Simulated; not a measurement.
# wPBEh-D4/6-311G(d) (damping of pbe0) run of BrK (SMILES [K][Br])

Aim: the vertical electron affinity of BrK at wPBEh-D4/6-311G* (damping of pbe0), from 2 runs. 

Program for the calculation: unnamed code.

**Experimental background.**

Q: How long is the bond?
A: The equilibrium K–Br separation is given as 0.282 nm in a reference work [3]. This applies to the isolated molecule, not to the crystal.

Q: How much energy is needed to break it?
A: Reference works give 3.97 eV [3], 91.5 kcal/mol [4] and 378.7 kJ/mol [2]. The first two agree within rounding, and the third is lower by about 4 kJ/mol, or 0.04 eV. Spin–orbit coupling matters more than this spread: it lowers the ground level of the free bromine atom by about 0.15 eV, so a calculation that omits it gives a dissociation energy too high by about that amount.

Q: How large is the dipole moment?
A: Two compiled magnitudes are 10.63 D [5] and 10.41 D [6]. The second is an older value, and later measurements support the first.

Q: Does the molecule bind an extra electron?
A: Yes. The compiled electron affinity of the neutral molecule is 0.642 ± 0.01 eV [1], so the anion is stable against loss of the electron.

Q: What is known of the field gradient at the bromine nucleus?
A: The quadrupole coupling constant of ⁷⁹Br has a magnitude of 10.244 MHz in a 1955 compilation [7]. Comparing it with a computed field gradient also requires the nuclear quadrupole moment of ⁷⁹Br.

Sources

[1] a printed reference work, on electron affinities of molecules and radicals
[2] a printed reference work, on melting points, boiling points and bond dissociation energies
[3] a printed reference work, on ionic bonding in diatomic molecules
[4] a printed reference work, on polar covalence and bond energies of gaseous halides
[5] a printed reference work, on molecular shape, bond polarity and dipole moments
[6] a printed reference work, on bond lengths and dipole moments of small molecules
[7] a printed reference work, on nuclear quadrupole coupling in diatomic halides

The runs below aren't set against these values.

### Step 1. The molecule

BrK: 2 atoms, total charge 0, spin state singlet. As SMILES, `[K][Br]`. The shape is that of a PBE0-D4/def2-TZVP optimisation.

Bond lengths: K1–Br2 2.848 Å.

### Step 2. Energy and forces at wPBEh-D4/6-311G(d) (damping of pbe0)

run.yaml

```yaml
crystal:
  periodic: [false, false, false]
  atoms:
    - symbol: K
      position_ang: [1.227000, -0.459700, 0.613400]
    - symbol: Br
      position_ang: [-1.197500, 0.399500, -0.609300]
basis:
  gaussian: {orbitals: 6-311G_st_.json}
output: {forces: true, orbitals: {seedname: orbitals}}
hamiltonian: {xc: {name: wPBEh}, dispersion: {method: d4, functional: pbe0}}
```

The basis set 6-311G* is read from a file made from the Basis Set Exchange's data (not shown).

On the command line:

```
$ dft run run.yaml --threads 1 --pin off --max-ram 2610MiB --events-out events.jsonl --progress --plain --runs-dir runs
```

The program printed:

```text
Warning: RAYON_NUM_THREADS=1 ignored (pool sized by the plan → 1); use --threads N
Functional definition: wPBEh
  name "wPBEh"
  parameter a = 0.25
  parameter omega = 0.11/bohr
  exchange = wpbe_x - a*pbe_x_sr(omega) + a*exact_x_sr(omega)
  correlation = pbe_c
677 factors; integrals over basis functions are off by at most 5.5e-4 eV
57 factors; integrals over basis functions are off by at most 9.3e-6 eV
mean field evaluation 1: about -86358.3195 eV, gradient 1.8e1 eV
mean field evaluation 2: about -86357.3957 eV, gradient 2.9e1 eV
mean field evaluation 4: about -86359.5840 eV, gradient 3.6e-1 eV
mean field evaluation 8: about -86359.5837 eV, gradient 2.1e-3 eV
mean field -86359.58374734 eV, -3173.6561660864 hartree, gradient 1.1e-5 eV, S^2 0.000000; 0 other end points of the search recorded, 0 dependent functions left out
the calculation of the forces begins
reference -86359.58382714 eV, -3173.6561690189 hartree; 27, 27 occupied and 56, 56 virtual orbitals, 677 factors
Total energy: -86359.60287222 eV, -3173.6568689128 hartree
Atom 0 at     1.227000    -0.459700     0.613400 Å, force    -0.072358     0.025642    -0.036491 eV/Å
Atom 1 at    -1.197500     0.399500    -0.609300 Å, force     0.072358    -0.025642     0.036491 eV/Å
Dipole moment:     1.916384    -0.679132     0.966452 e Å
```

Wall time 3.3 s (1 thread of Arm Neoverse V1, shared host); peak memory 0.15 GiB.

### Step 3. The doublet anion

Changes to run.yaml since step 2:

```diff
@@ -9,3 +9,5 @@
   gaussian: {orbitals: 6-311G_st_.json}
+total_charge: -1
+magnetization: {spin_polarized: true, initial_magnetization: 1}
+hamiltonian: {xc: {name: wPBEh}, dispersion: {method: d4, functional: pbe0}}
 output: {forces: true, orbitals: {seedname: orbitals}}
-hamiltonian: {xc: {name: wPBEh}, dispersion: {method: d4, functional: pbe0}}
```

The basis set 6-311G* is read from a file made from the Basis Set Exchange's data (not shown).

On the command line:

```
$ dft run run.yaml --threads 1 --pin off --max-ram 2610MiB --events-out events.jsonl --progress --plain --runs-dir runs
```

The program printed:

```text
Warning: RAYON_NUM_THREADS=1 ignored (pool sized by the plan → 1); use --threads N
Functional definition: wPBEh
  name "wPBEh"
  parameter a = 0.25
  parameter omega = 0.11/bohr
  exchange = wpbe_x - a*pbe_x_sr(omega) + a*exact_x_sr(omega)
  correlation = pbe_c
677 factors; integrals over basis functions are off by at most 5.5e-4 eV
57 factors; integrals over basis functions are off by at most 9.3e-6 eV
mean field evaluation 1: about -86356.2908 eV, gradient 2.7e1 eV
mean field evaluation 2: about -86356.2054 eV, gradient 3.7e1 eV
mean field evaluation 4: about -86360.2212 eV, gradient 8.8e-1 eV
mean field evaluation 8: about -86360.2248 eV, gradient 1.5e-2 eV
mean field evaluation 16: about -86359.2151 eV, gradient 1.8e0 eV
mean field -86360.22481343 eV, -3173.6797248307 hartree, gradient 7.6e-6 eV, S^2 0.750123; 4 other end points of the search recorded, 0 dependent functions left out
the calculation of the forces begins
reference -86360.22486982 eV, -3173.6797269031 hartree; 28, 27 occupied and 55, 56 virtual orbitals, 677 factors
Total energy: -86360.24532929 eV, -3173.6804787748 hartree
Atom 0 at     1.227000    -0.459700     0.613400 Å, force     0.420692    -0.149086     0.212159 eV/Å
Atom 1 at    -1.197500     0.399500    -0.609300 Å, force    -0.420692     0.149086    -0.212159 eV/Å
Dipole moment:    -0.945333     0.335009    -0.476741 e Å
```

Wall time 10 s (1 thread of Arm Neoverse V1, shared host); peak memory 0.24 GiB.

### Step 4. Results

At wPBEh-D4/6-311G* (damping of pbe0):

```
                                         quantity           value
                        singlet BrK: total energy  -3173.65687 Eh
                       singlet BrK: dipole moment         10.81 D
                         singlet BrK: HOMO energy        -5.33 eV
                         singlet BrK: LUMO energy        -1.75 eV
                       singlet BrK: HOMO–LUMO gap         3.58 eV
                   singlet BrK: dispersion energy    -1.84 kJ/mol
            singlet BrK: largest force on an atom      0.085 eV/Å
                      doublet anion: total energy  -3173.68048 Eh
doublet anion: HOMO energy (highest over α and β)         0.77 eV
 doublet anion: LUMO energy (lowest over α and β)         1.79 eV
                 doublet anion: dispersion energy    -1.97 kJ/mol
                              doublet anion: ⟨S²⟩           0.750
          doublet anion: largest force on an atom      0.494 eV/Å
vertical electron affinity (to the doublet anion)        0.642 eV
```

**Reading.** At fixed nuclei the extra electron is bound by 0.64 eV (62.0 kJ/mol). The basis has no diffuse functions, so the error can pass this value. The HOMO of this anion lies above zero, so its frontier levels hang on the basis. 
